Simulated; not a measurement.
# HgTe: response to a stretch of c alone

One table from this session's results is given with a row withheld; the runs are named, their logs left out.

Computed with an electronic-structure code (DFT PBEsol, scalar-relativistic, plane waves, PAW, unless a step's input says otherwise).

### The structure to begin with

It takes space group F-43m (No. 216, cubic). Conventional cell: a = 6.580 Å, b = 6.580 Å, c = 6.580 Å, α = 90.00°, β = 90.00°, γ = 90.00°. Hg (site symmetry -43m) is surrounded by 4 Te at 2.85 Å. Te (site symmetry -43m) has 4 Hg at 2.85 Å as nearest neighbours.

Coordinates:

```
CELL_PARAMETERS angstrom
0.00000 3.28998 3.28998
3.28998 0.00000 3.28998
3.28998 3.28998 0.00000
ATOMIC_POSITIONS crystal
Hg 0.00000 0.00000 0.00000
Te 0.25000 0.25000 0.25000
```

Source of the structure: the Materials Project (structure only).

The first run:

(A quick probe on a coarse mesh, which set the mesh and smearing, is not shown.)

Contents of input.yaml:

```yaml
crystal:
  lattice:
    - [0.0, 3.2899842045, 3.2899842045]
    - [3.2899842045, 0.0, 3.2899842045]
    - [3.2899842045, 3.2899842045, 0.0]
  atoms:
    - { symbol: Hg, position: [0.0, 0.0, 0.0] }
    - { symbol: Te, position: [0.25, 0.25, 0.25] }
basis:
  ecutwfc: 420
kpoints:
  mp_grid: { grid: [12, 12, 12] }
hamiltonian:
  xc: pbesol
scf:
  occupations: { method: gaussian, width: 0.1 }
output:
  forces: true
  stress: true
  eigenvalues: true
relax:
  adjacent_minimum: "off"
  f_tol: 0.005
  max_steps: 80
  cell: { stress_tol: 0.05 }
```

Command:

```sh
> dft run input.yaml --threads 1 --pin off --max-ram 2560MiB --backend cpu --events-out ev --progress --plain --runs-dir out
```

Among the steps run: Full relaxation; The unstrained reference; The cell strained by -2.0 %; Strain +2.0 %; The cell strained by -4.0 %; The gap over the whole zone at -4.0 %; The cell strained by +4.0 %; At -6.0 %; Band edges over the zone at -6.0 %; The cell strained by +6.0 %.

One of the session's tables, all rows but one given; the rest of the session is left out.

| strain (%) | ΔE (meV/atom) | c (Å) |
| --- | --- | --- |
| -6.0 | 21.1 | 6.121 |
| -4.0 | 9.1 | 6.251 |
| -2.0 | ? | ? |
| +0.0 | 0.0 | 6.511 |
| +2.0 | 2.4 | 6.642 |
| +4.0 | 9.0 | 6.772 |
| +6.0 | 19.7 | 6.902 |

**Question.** Estimate the row for strain (%) = -2.0.

Worked estimate for «ΔE (meV/atom)». A straight line through the neighbours (-4.0, 9.1) and (0.0, 0.0) gives 9.1 + (0.0 − 9.1) × (-2.0 + 4.0) / (0.0 + 4.0) = 4.5; a parabola fitted to 4 rows on both sides gives 2.2.

**Answer.** ΔE (meV/atom): 2.1; c (Å): 6.381. In «ΔE (meV/atom)» the line misses by +2.4 and the parabola by +0.1.

ΔE is over the unstrained cell. Stress in GPa, positive in compression, on the Cartesian axes of the input. 

To keep in mind: That is the cell relaxed with PBEsol, without thermal expansion or zero-point motion. Spin-orbit coupling is left out, which matters for the bands of Hg, Te.

Time and hardware: 11 timed runs behind this (inputs of 2 to 4 atoms) needed 1.7 s to 2.9 min of wall time each (median 76 s), on one thread of Arm Neoverse V2 or Intel Xeon Platinum 8488C (Sapphire Rapids). Among them: PBEsol cell relaxation (2 atoms), 51 s; PBEsol single point (8 runs, 2 to 4 atoms), 1.7 s to 1.8 min each. Each time covers all that its run computed. The hosts were shared with other jobs. The program was a development build.
